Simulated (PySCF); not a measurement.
# SOF₂: core binding energies at several levels of theory, part 3 of 4

PySCF 2.14.0. Atoms count from 0.

## Step 10: Core holes by ΔSCF: CAM-B3LYP, X2C

What the job is given:

```
{"job": {"kind": "xps", "xc": "CAM-B3LYP"}, "charge": 0, "multiplicity": 1}
O      0.866433    -0.949649    -0.597255
S     -0.042971    -0.377630     0.357019
F      0.511565     1.103122     0.692051
F     -1.297167     0.198876    -0.484151
```

Method: delta-SCF UKS CAM-B3LYP, pcX-2 on the ionised atom, pcseg-1 elsewhere, spin-free X2C.

What it wrote:

```text
ground state, core basis on atom 0 (O), 91 functions
  cycle   1  E = -673.96905389  |g| = 1.03e+00
  cycle   2  E = -673.63117932  |g| = 1.72e+00
  cycle   3  E = -674.15790198  |g| = 2.68e-01
  cycle   4  E = -674.16952176  |g| = 6.91e-02
  cycle   5  E = -674.17025948  |g| = 1.13e-02
  cycle   6  E = -674.17028395  |g| = 1.91e-03
  cycle   7  E = -674.17028344  |g| = 4.82e-04
  E(ground) = -674.17065370 Eh
hole in O 1s of atom 0
  cycle   1  E = -653.52134632  |g| = 2.24e+00
  cycle   2  E = -653.31011025  |g| = 2.06e+00
  cycle   3  E = -654.29490036  |g| = 3.73e-01
  cycle   4  E = -654.31847461  |g| = 2.35e-01
  cycle   5  E = -654.33596015  |g| = 3.20e-02
  cycle   6  E = -654.33631628  |g| = 4.94e-03
  cycle   7  E = -654.33633489  |g| = 1.37e-03
  cycle   8  E = -654.33633708  |g| = 4.45e-04
  E(ion) = -654.33667429 Eh   <S^2> = 0.7587   hole on atom = 1.000   binding energy = 539.710 eV
ground state, core basis on atom 1 (S), 102 functions
  cycle   1  E = -674.31493792  |g| = 2.64e-01
  cycle   2  E = -674.31449755  |g| = 1.24e-01
  cycle   3  E = -674.31487025  |g| = 1.02e-01
  cycle   4  E = -674.31664209  |g| = 1.82e-02
  cycle   5  E = -674.31669396  |g| = 5.73e-03
  cycle   6  E = -674.31669923  |g| = 3.99e-04
  E(ground) = -674.31666205 Eh
hole in S 1s of atom 1
  cycle   1  E = -581.89668445  |g| = 5.13e+00
  cycle   2  E = -582.01322975  |g| = 2.35e+00
  cycle   3  E = -582.31969260  |g| = 1.40e+00
  cycle   4  E = -582.99834224  |g| = 3.45e-01
  cycle   5  E = -583.02133044  |g| = 2.42e-01
  cycle   6  E = -583.04189925  |g| = 2.92e-02
  cycle   7  E = -583.04218167  |g| = 4.47e-03
  cycle   8  E = -583.04219431  |g| = 1.32e-03
  cycle   9  E = -583.04219645  |g| = 4.93e-04
  E(ion) = -583.04217567 Eh   <S^2> = 0.7518   hole on atom = 1.000   binding energy = 2483.705 eV
hole in S 2p of atom 1
  cycle   1  E = -667.45036213  |g| = 1.52e+00
  cycle   2  E = -667.28043831  |g| = 1.43e+00
  cycle   3  E = -667.71875538  |g| = 5.67e-01
  cycle   4  E = -667.82676363  |g| = 1.24e-01
  cycle   5  E = -667.82913049  |g| = 9.78e-02
  cycle   6  E = -667.83240641  |g| = 7.64e-03
  cycle   7  E = -667.83243347  |g| = 1.32e-03
  cycle   8  E = -667.83243730  |g| = 5.58e-04
  cycle   9  E = -667.83243670  |g| = 1.97e-04
  E(ion) = -667.83241450 Eh   <S^2> = 0.7525   hole on atom = 1.002   binding energy = 176.445 eV
  2p3/2 = 176.193 eV   2p1/2 = 177.434 eV
ground state, core basis on atom 2 (F), 91 functions
  cycle   1  E = -674.19035013  |g| = 9.43e-02
  cycle   2  E = -674.19006376  |g| = 6.49e-02
  cycle   3  E = -674.19038279  |g| = 4.63e-02
  cycle   4  E = -674.19073107  |g| = 5.41e-03
  cycle   5  E = -674.19073664  |g| = 1.27e-03
  cycle   6  E = -674.19073737  |g| = 2.78e-04
  E(ground) = -674.19075073 Eh
hole in F 1s of atom 2
  cycle   1  E = -647.78756343  |g| = 2.61e+00
  cycle   2  E = -647.88443785  |g| = 2.04e+00
  cycle   3  E = -648.63653463  |g| = 4.41e-01
  cycle   4  E = -648.62825625  |g| = 4.46e-01
  cycle   5  E = -648.70219485  |g| = 5.20e-02
  cycle   6  E = -648.70295893  |g| = 2.18e-02
  cycle   7  E = -648.70312161  |g| = 2.24e-03
  cycle   8  E = -648.70312751  |g| = 8.78e-04
  cycle   9  E = -648.70312816  |g| = 4.16e-04
  E(ion) = -648.70311751 Eh   <S^2> = 0.7564   hole on atom = 1.000   binding energy = 693.554 eV
```

Run time: 15 s. Hardware: 1 thread of Arm Neoverse N1, shared host; peak memory 0.4 GiB.

Binding energies by hole, beside the orbital energy of the ground state; the difference holds orbital relaxation and, for a density functional, its self-interaction error:

| hole | stands for | environment | ΔSCF (eV; 2p as the shell's mean) | −ε (eV) | ⟨S²⟩ |
| --- | --- | --- | --- | --- | --- |
| O1s on O0 | O0 | S=O oxygen | 539.71 | 524.4 | 0.759 |
| S1s on S1 | S1 | sulfur bonded to 2 F, O | 2483.71 | 2433.6 | 0.752 |
| S2p on S1 | S1 | sulfur bonded to 2 F, O | 176.61 | 168.3 | 0.752 |
| F1s on F2 | F2, F3 | fluorine bonded to S | 693.55 | 675.6 | 0.756 |

Each hole run stands for the others of its class of like atoms.

With the spin-orbit splitting: S1 2p3/2 176.19, 2p1/2 177.43 eV. The table gives each 2p level as the mean over the whole 2p shell (two parts 2p3/2, one part 2p1/2), which differs a little from the single hole in the log.

## Step 11: Core-electron binding energies: SCAN, X2C

What the job is given:

```
{"job": {"kind": "xps", "basis": "pcX-1"}, "charge": 0, "multiplicity": 1}
O      0.866433    -0.949649    -0.597255
S     -0.042971    -0.377630     0.357019
F      0.511565     1.103122     0.692051
F     -1.297167     0.198876    -0.484151
```

Method: delta-SCF UKS SCAN, pcX-1 on the ionised atom, pcseg-1 elsewhere, spin-free X2C.

What it wrote:

```text
ground state, core basis on atom 0 (O), 70 functions
  cycle   1  E = -673.92056663  |g| = 1.07e+00
  cycle   2  E = -672.15029362  |g| = 2.99e+00
  cycle   3  E = -674.01245496  |g| = 7.93e-01
  cycle   4  E = -674.12546678  |g| = 1.54e-01
  cycle   5  E = -674.12935009  |g| = 2.64e-02
  cycle   6  E = -674.12953070  |g| = 4.56e-03
  cycle   7  E = -674.12953352  |g| = 2.96e-03
  cycle   8  E = -674.12953509  |g| = 1.27e-03
  cycle   9  E = -674.12953549  |g| = 9.80e-05
  E(ground) = -674.13959745 Eh
hole in O 1s of atom 0
  cycle   1  E = -653.47485804  |g| = 2.22e+00
  cycle   2  E = -652.65739036  |g| = 2.39e+00
  cycle   3  E = -654.02238326  |g| = 8.57e-01
  cycle   4  E = -654.15547056  |g| = 6.02e-01
  cycle   5  E = -654.27568900  |g| = 1.22e-01
  cycle   6  E = -654.28097632  |g| = 2.83e-02
  cycle   7  E = -654.28130063  |g| = 4.31e-03
  cycle   8  E = -654.28130161  |g| = 4.83e-03
  cycle   9  E = -654.28130960  |g| = 1.91e-03
  cycle  10  E = -654.28131121  |g| = 3.39e-04
  E(ion) = -654.29673295 Eh   <S^2> = 0.7656   hole on atom = 1.000   binding energy = 539.952 eV
ground state, core basis on atom 1 (S), 82 functions
  cycle   1  E = -674.27910444  |g| = 2.71e-01
  cycle   2  E = -674.27850296  |g| = 8.13e-02
  cycle   3  E = -674.27624991  |g| = 1.38e-01
  cycle   4  E = -674.27947877  |g| = 2.46e-02
  cycle   5  E = -674.27957189  |g| = 1.33e-02
  cycle   6  E = -674.27960291  |g| = 7.29e-04
  cycle   7  E = -674.27960373  |g| = 3.53e-04
  E(ground) = -674.27276241 Eh
hole in S 1s of atom 1
  cycle   1  E = -581.80008459  |g| = 5.07e+00
  cycle   2  E = -581.16360786  |g| = 2.72e+00
  cycle   3  E = -581.02963199  |g| = 2.07e+00
  cycle   4  E = -582.85578880  |g| = 4.88e-01
  cycle   5  E = -582.73328139  |g| = 7.32e-01
  cycle   6  E = -582.93680766  |g| = 1.66e-01
  cycle   7  E = -582.94665632  |g| = 2.49e-02
  cycle   8  E = -582.94690080  |g| = 4.25e-03
  cycle   9  E = -582.94689216  |g| = 6.38e-03
  cycle  10  E = -582.94690664  |g| = 1.34e-03
  cycle  11  E = -582.94690762  |g| = 2.82e-04
  E(ion) = -582.93868489 Eh   <S^2> = 0.7526   hole on atom = 1.000   binding energy = 2485.327 eV
hole in S 2p of atom 1
  cycle   1  E = -667.37561951  |g| = 1.51e+00
  cycle   2  E = -666.67825154  |g| = 1.84e+00
  cycle   3  E = -667.36116083  |g| = 9.80e-01
  cycle   4  E = -667.69060067  |g| = 4.18e-01
  cycle   5  E = -667.73005886  |g| = 2.77e-01
  cycle   6  E = -667.75871070  |g| = 2.73e-02
  cycle   7  E = -667.75900195  |g| = 6.55e-03
  cycle   8  E = -667.75902476  |g| = 1.52e-03
  cycle   9  E = -667.75902568  |g| = 1.22e-03
  cycle  10  E = -667.75902631  |g| = 1.20e-03
  cycle  11  E = -667.75902639  |g| = 2.96e-04
  E(ion) = -667.76438786 Eh   <S^2> = 0.7539   hole on atom = 1.002   binding energy = 177.102 eV
  2p3/2 = 176.959 eV   2p1/2 = 178.226 eV
ground state, core basis on atom 2 (F), 70 functions
  cycle   1  E = -674.12400566  |g| = 8.88e-02
  cycle   2  E = -674.11913955  |g| = 1.77e-01
  cycle   3  E = -674.12525060  |g| = 3.58e-02
  cycle   4  E = -674.12542888  |g| = 2.22e-02
  cycle   5  E = -674.12550824  |g| = 2.75e-03
  cycle   6  E = -674.12551159  |g| = 9.49e-04
  cycle   7  E = -674.12551173  |g| = 2.71e-04
  E(ground) = -674.14173132 Eh
hole in F 1s of atom 2
  cycle   1  E = -647.72854390  |g| = 2.58e+00
  cycle   2  E = -647.35028795  |g| = 2.30e+00
  cycle   3  E = -648.22057777  |g| = 9.74e-01
  cycle   4  E = -648.22857608  |g| = 9.84e-01
  cycle   5  E = -648.59356345  |g| = 2.63e-01
  cycle   6  E = -648.61047625  |g| = 1.58e-01
  cycle   7  E = -648.61928189  |g| = 2.08e-02
  cycle   8  E = -648.61949449  |g| = 4.89e-03
  cycle   9  E = -648.61950878  |g| = 9.15e-04
  cycle  10  E = -648.61950827  |g| = 4.75e-04
  E(ion) = -648.64166764 Eh   <S^2> = 0.7591   hole on atom = 1.000   binding energy = 693.892 eV
```

It took 7.8 s on 1 thread of Arm Neoverse N1, shared host; peak memory 0.4 GiB.

Binding energies by hole, beside the orbital energy of the ground state; the difference holds orbital relaxation and, for a density functional, its self-interaction error:

```csv
hole,stands for,environment,ΔSCF (eV; 2p as the shell's mean),−ε (eV),⟨S²⟩
O1s on O0,O0,S=O oxygen,539.95,518.0,0.766
S1s on S1,S1,"sulfur bonded to 2 F, O",2485.33,2421.5,0.753
S2p on S1,S1,"sulfur bonded to 2 F, O",177.38,164.2,0.754
F1s on F2,"F2, F3",fluorine bonded to S,693.89,667.8,0.759
```

Each hole run stands for the others of its class of like atoms.

With the spin-orbit splitting: S1 2p3/2 176.96, 2p1/2 178.23 eV. The table gives each 2p level as the mean over the whole 2p shell (two parts 2p3/2, one part 2p1/2), which differs a little from the single hole in the log.

## Step 12: Core-electron binding energies: SCAN, X2C

What the job is given:

```
{"job": {"kind": "xps", "basis": "cc-pCVTZ"}, "charge": 0, "multiplicity": 1}
O      0.866433    -0.949649    -0.597255
S     -0.042971    -0.377630     0.357019
F      0.511565     1.103122     0.692051
F     -1.297167     0.198876    -0.484151
```

With the program's defaults for keys left out, this is: delta-SCF UKS SCAN, cc-pCVTZ on the ionised atom, pcseg-1 elsewhere, spin-free X2C.

What it wrote:

```text
ground state, core basis on atom 0 (O), 89 functions
  cycle   1  E = -673.96351470  |g| = 1.08e+00
  cycle   2  E = -672.07552881  |g| = 3.06e+00
  cycle   3  E = -674.05643862  |g| = 8.09e-01
  cycle   4  E = -674.17335439  |g| = 1.68e-01
  cycle   5  E = -674.17795464  |g| = 2.75e-02
  cycle   6  E = -674.17814451  |g| = 5.46e-03
  cycle   7  E = -674.17814624  |g| = 4.70e-03
  cycle   8  E = -674.17814946  |g| = 1.27e-03
  cycle   9  E = -674.17814942  |g| = 1.02e-04
  E(ground) = -674.18836287 Eh
hole in O 1s of atom 0
  cycle   1  E = -653.51639225  |g| = 2.22e+00
  cycle   2  E = -652.69736608  |g| = 2.40e+00
  cycle   3  E = -654.07549771  |g| = 8.49e-01
  cycle   4  E = -654.19652933  |g| = 6.19e-01
  cycle   5  E = -654.32416499  |g| = 1.24e-01
  cycle   6  E = -654.32963721  |g| = 2.82e-02
  cycle   7  E = -654.32995633  |g| = 4.47e-03
  cycle   8  E = -654.32995957  |g| = 4.77e-03
  cycle   9  E = -654.32996600  |g| = 2.28e-03
  cycle  10  E = -654.32996863  |g| = 4.08e-04
  E(ion) = -654.34513373 Eh   <S^2> = 0.7665   hole on atom = 1.000   binding energy = 539.962 eV
ground state, core basis on atom 1 (S), 101 functions
  cycle   1  E = -674.23920728  |g| = 1.89e-01
  cycle   2  E = -674.22275755  |g| = 3.27e-01
  cycle   3  E = -674.24077985  |g| = 1.00e-01
  cycle   4  E = -674.24250074  |g| = 4.20e-02
  cycle   5  E = -674.24280650  |g| = 4.56e-03
  cycle   6  E = -674.24281123  |g| = 8.78e-04
  cycle   7  E = -674.24280812  |g| = 4.52e-04
  E(ground) = -674.23682554 Eh
hole in S 1s of atom 1
  cycle   1  E = -581.82127646  |g| = 4.81e+00
  cycle   2  E = -580.78641282  |g| = 2.99e+00
  cycle   3  E = -580.83036557  |g| = 2.20e+00
  cycle   4  E = -582.89323530  |g| = 4.37e-01
  cycle   5  E = -582.83110244  |g| = 5.76e-01
  cycle   6  E = -582.94893371  |g| = 2.00e-01
  cycle   7  E = -582.96350416  |g| = 2.32e-02
  cycle   8  E = -582.96371162  |g| = 4.82e-03
  cycle   9  E = -582.96371530  |g| = 3.42e-03
  cycle  10  E = -582.96371539  |g| = 2.66e-03
  cycle  11  E = -582.96371890  |g| = 3.61e-04
  E(ion) = -582.95646173 Eh   <S^2> = 0.7526   hole on atom = 1.000   binding energy = 2483.865 eV
hole in S 2p of atom 1
  cycle   1  E = -667.35654566  |g| = 1.55e+00
  cycle   2  E = -666.37546064  |g| = 2.09e+00
  cycle   3  E = -667.33109175  |g| = 1.02e+00
  cycle   4  E = -667.68546475  |g| = 3.95e-01
  cycle   5  E = -667.69016895  |g| = 3.87e-01
  cycle   6  E = -667.74684216  |g| = 2.69e-02
  cycle   7  E = -667.74710895  |g| = 8.25e-03
  cycle   8  E = -667.74713865  |g| = 3.28e-03
  cycle   9  E = -667.74713890  |g| = 3.22e-03
  cycle  10  E = -667.74714230  |g| = 8.56e-04
  cycle  11  E = -667.74714362  |g| = 2.78e-04
  E(ion) = -667.75327878 Eh   <S^2> = 0.7544   hole on atom = 1.002   binding energy = 176.426 eV
  2p3/2 = 176.260 eV   2p1/2 = 177.510 eV
ground state, core basis on atom 2 (F), 89 functions
  cycle   1  E = -674.18339135  |g| = 8.39e-02
  cycle   2  E = -674.17674792  |g| = 2.05e-01
  cycle   3  E = -674.18449307  |g| = 2.47e-02
  cycle   4  E = -674.18459515  |g| = 1.15e-02
  cycle   5  E = -674.18461334  |g| = 3.36e-03
  cycle   6  E = -674.18461762  |g| = 3.08e-04
  E(ground) = -674.20072343 Eh
hole in F 1s of atom 2
  cycle   1  E = -647.77980440  |g| = 2.58e+00
  cycle   2  E = -647.39564518  |g| = 2.32e+00
  cycle   3  E = -648.28240790  |g| = 9.74e-01
  cycle   4  E = -648.26614894  |g| = 1.01e+00
  cycle   5  E = -648.65367967  |g| = 2.69e-01
  cycle   6  E = -648.67118478  |g| = 1.63e-01
  cycle   7  E = -648.68055378  |g| = 2.17e-02
  cycle   8  E = -648.68078466  |g| = 5.22e-03
  cycle   9  E = -648.68079697  |g| = 9.05e-04
  cycle  10  E = -648.68079777  |g| = 4.65e-04
  E(ion) = -648.70294191 Eh   <S^2> = 0.7596   hole on atom = 1.000   binding energy = 693.830 eV
```

It took 11 s on 1 thread of Arm Neoverse N1, shared host; peak memory 0.4 GiB.

The holes in one table. −ε is the ground-state orbital energy:

```
     hole  stands for              environment  ΔSCF (eV; 2p as the shell's mean)  −ε (eV)   ⟨S²⟩
O1s on O0          O0               S=O oxygen                             539.96    518.2  0.766
S1s on S1          S1  sulfur bonded to 2 F, O                            2483.87   2419.9  0.753
S2p on S1          S1  sulfur bonded to 2 F, O                             176.68    163.7  0.754
F1s on F2      F2, F3     fluorine bonded to S                             693.83    668.0  0.760
```

Each hole run stands for the others of its class of like atoms.

With the spin-orbit splitting: S1 2p3/2 176.26, 2p1/2 177.51 eV. The table gives each 2p level as the mean over the whole 2p shell (two parts 2p3/2, one part 2p1/2), which differs a little from the single hole in the log.

## Step 13: Core-electron binding energies: SCAN, X2C

What the job is given:

```
{"job": {"kind": "xps", "basis": "def2-TZVP"}, "charge": 0, "multiplicity": 1}
O      0.866433    -0.949649    -0.597255
S     -0.042971    -0.377630     0.357019
F      0.511565     1.103122     0.692051
F     -1.297167     0.198876    -0.484151
```

Method: delta-SCF UKS SCAN, def2-TZVP on the ionised atom, pcseg-1 elsewhere, spin-free X2C.

What it wrote:

```text
ground state, core basis on atom 0 (O), 77 functions
  cycle   1  E = -673.96458748  |g| = 1.07e+00
  cycle   2  E = -672.07507340  |g| = 3.06e+00
  cycle   3  E = -674.05775673  |g| = 8.05e-01
  cycle   4  E = -674.17357640  |g| = 1.67e-01
  cycle   5  E = -674.17822998  |g| = 2.54e-02
  cycle   6  E = -674.17839554  |g| = 4.97e-03
  cycle   7  E = -674.17839988  |g| = 4.14e-03
  cycle   8  E = -674.17840181  |g| = 1.14e-03
  cycle   9  E = -674.17840359  |g| = 1.04e-04
  E(ground) = -674.18923959 Eh
hole in O 1s of atom 0
  cycle   1  E = -653.51499328  |g| = 2.14e+00
  cycle   2  E = -652.74708923  |g| = 2.16e+00
  cycle   3  E = -653.98730467  |g| = 9.41e-01
  cycle   4  E = -654.21504637  |g| = 5.23e-01
  cycle   5  E = -654.30034871  |g| = 1.47e-01
  cycle   6  E = -654.30839540  |g| = 2.48e-02
  cycle   7  E = -654.30865572  |g| = 4.37e-03
  cycle   8  E = -654.30866189  |g| = 3.87e-03
  cycle   9  E = -654.30866641  |g| = 2.45e-03
  cycle  10  E = -654.30866933  |g| = 3.63e-04
  E(ion) = -654.32448555 Eh   <S^2> = 0.7658   hole on atom = 1.000   binding energy = 540.547 eV
ground state, core basis on atom 1 (S), 79 functions
  cycle   1  E = -674.21109246  |g| = 1.44e-01
  cycle   2  E = -674.19412460  |g| = 3.26e-01
  cycle   3  E = -674.21427897  |g| = 4.72e-02
  cycle   4  E = -674.21468303  |g| = 1.56e-02
  cycle   5  E = -674.21472372  |g| = 2.16e-03
  cycle   6  E = -674.21472440  |g| = 5.46e-04
  cycle   7  E = -674.21472570  |g| = 4.04e-04
  E(ground) = -674.21038165 Eh
hole in S 1s of atom 1
  cycle   1  E = -581.73052552  |g| = 3.44e+00
  cycle   2  E = -580.69585596  |g| = 2.65e+00
  cycle   3  E = -581.08040238  |g| = 1.94e+00
  cycle   4  E = -582.69135909  |g| = 3.52e-01
  cycle   5  E = -582.57588383  |g| = 6.41e-01
  cycle   6  E = -582.73472326  |g| = 1.10e-01
  cycle   7  E = -582.73931463  |g| = 1.63e-02
  cycle   8  E = -582.73941743  |g| = 4.62e-03
  cycle   9  E = -582.73941786  |g| = 5.10e-03
  cycle  10  E = -582.73942712  |g| = 1.04e-03
  cycle  11  E = -582.73942775  |g| = 3.35e-04
  E(ion) = -582.73533229 Eh   <S^2> = 0.7527   hole on atom = 1.000   binding energy = 2489.163 eV
hole in S 2p of atom 1
  cycle   1  E = -667.32486747  |g| = 1.46e+00
  cycle   2  E = -666.35777748  |g| = 2.02e+00
  cycle   3  E = -667.31528273  |g| = 9.87e-01
  cycle   4  E = -667.64489095  |g| = 3.80e-01
  cycle   5  E = -667.65769409  |g| = 3.42e-01
  cycle   6  E = -667.70235870  |g| = 2.20e-02
  cycle   7  E = -667.70255297  |g| = 6.53e-03
  cycle   8  E = -667.70257386  |g| = 3.23e-03
  cycle   9  E = -667.70257621  |g| = 2.85e-03
  cycle  10  E = -667.70257933  |g| = 7.08e-04
  cycle  11  E = -667.70257974  |g| = 2.55e-04
  E(ion) = -667.71011860 Eh   <S^2> = 0.7543   hole on atom = 1.002   binding energy = 176.881 eV
  2p3/2 = 176.737 eV   2p1/2 = 177.984 eV
ground state, core basis on atom 2 (F), 77 functions
  cycle   1  E = -674.18720075  |g| = 9.66e-02
  cycle   2  E = -674.17923571  |g| = 2.27e-01
  cycle   3  E = -674.18839145  |g| = 3.30e-02
  cycle   4  E = -674.18857322  |g| = 1.49e-02
  cycle   5  E = -674.18860984  |g| = 3.31e-03
  cycle   6  E = -674.18860816  |g| = 3.23e-04
  E(ground) = -674.20452234 Eh
hole in F 1s of atom 2
  cycle   1  E = -647.77957099  |g| = 2.47e+00
  cycle   2  E = -647.43468955  |g| = 2.06e+00
  cycle   3  E = -648.21699055  |g| = 1.02e+00
  cycle   4  E = -648.36073347  |g| = 8.66e-01
  cycle   5  E = -648.63278609  |g| = 2.70e-01
  cycle   6  E = -648.65194269  |g| = 1.53e-01
  cycle   7  E = -648.66014078  |g| = 2.02e-02
  cycle   8  E = -648.66034617  |g| = 4.55e-03
  cycle   9  E = -648.66035631  |g| = 9.01e-04
  cycle  10  E = -648.66035746  |g| = 4.49e-04
  E(ion) = -648.68287801 Eh   <S^2> = 0.7587   hole on atom = 1.000   binding energy = 694.479 eV
```

Run time: 8.9 s. Hardware: 1 thread of Arm Neoverse N1, shared host; peak memory 0.4 GiB.

The holes in one table. −ε is the ground-state orbital energy:

```csv
hole,stands for,environment,ΔSCF (eV; 2p as the shell's mean),−ε (eV),⟨S²⟩
O1s on O0,O0,S=O oxygen,540.55,518.2,0.766
S1s on S1,S1,"sulfur bonded to 2 F, O",2489.16,2422.3,0.753
S2p on S1,S1,"sulfur bonded to 2 F, O",177.15,163.9,0.754
F1s on F2,"F2, F3",fluorine bonded to S,694.48,668.3,0.759
```

Each hole run stands for the others of its class of like atoms.

With the spin-orbit splitting: S1 2p3/2 176.74, 2p1/2 177.98 eV. The table gives each 2p level as the mean over the whole 2p shell (two parts 2p3/2, one part 2p1/2), which differs a little from the single hole in the log.

[end of part 3 of 4]
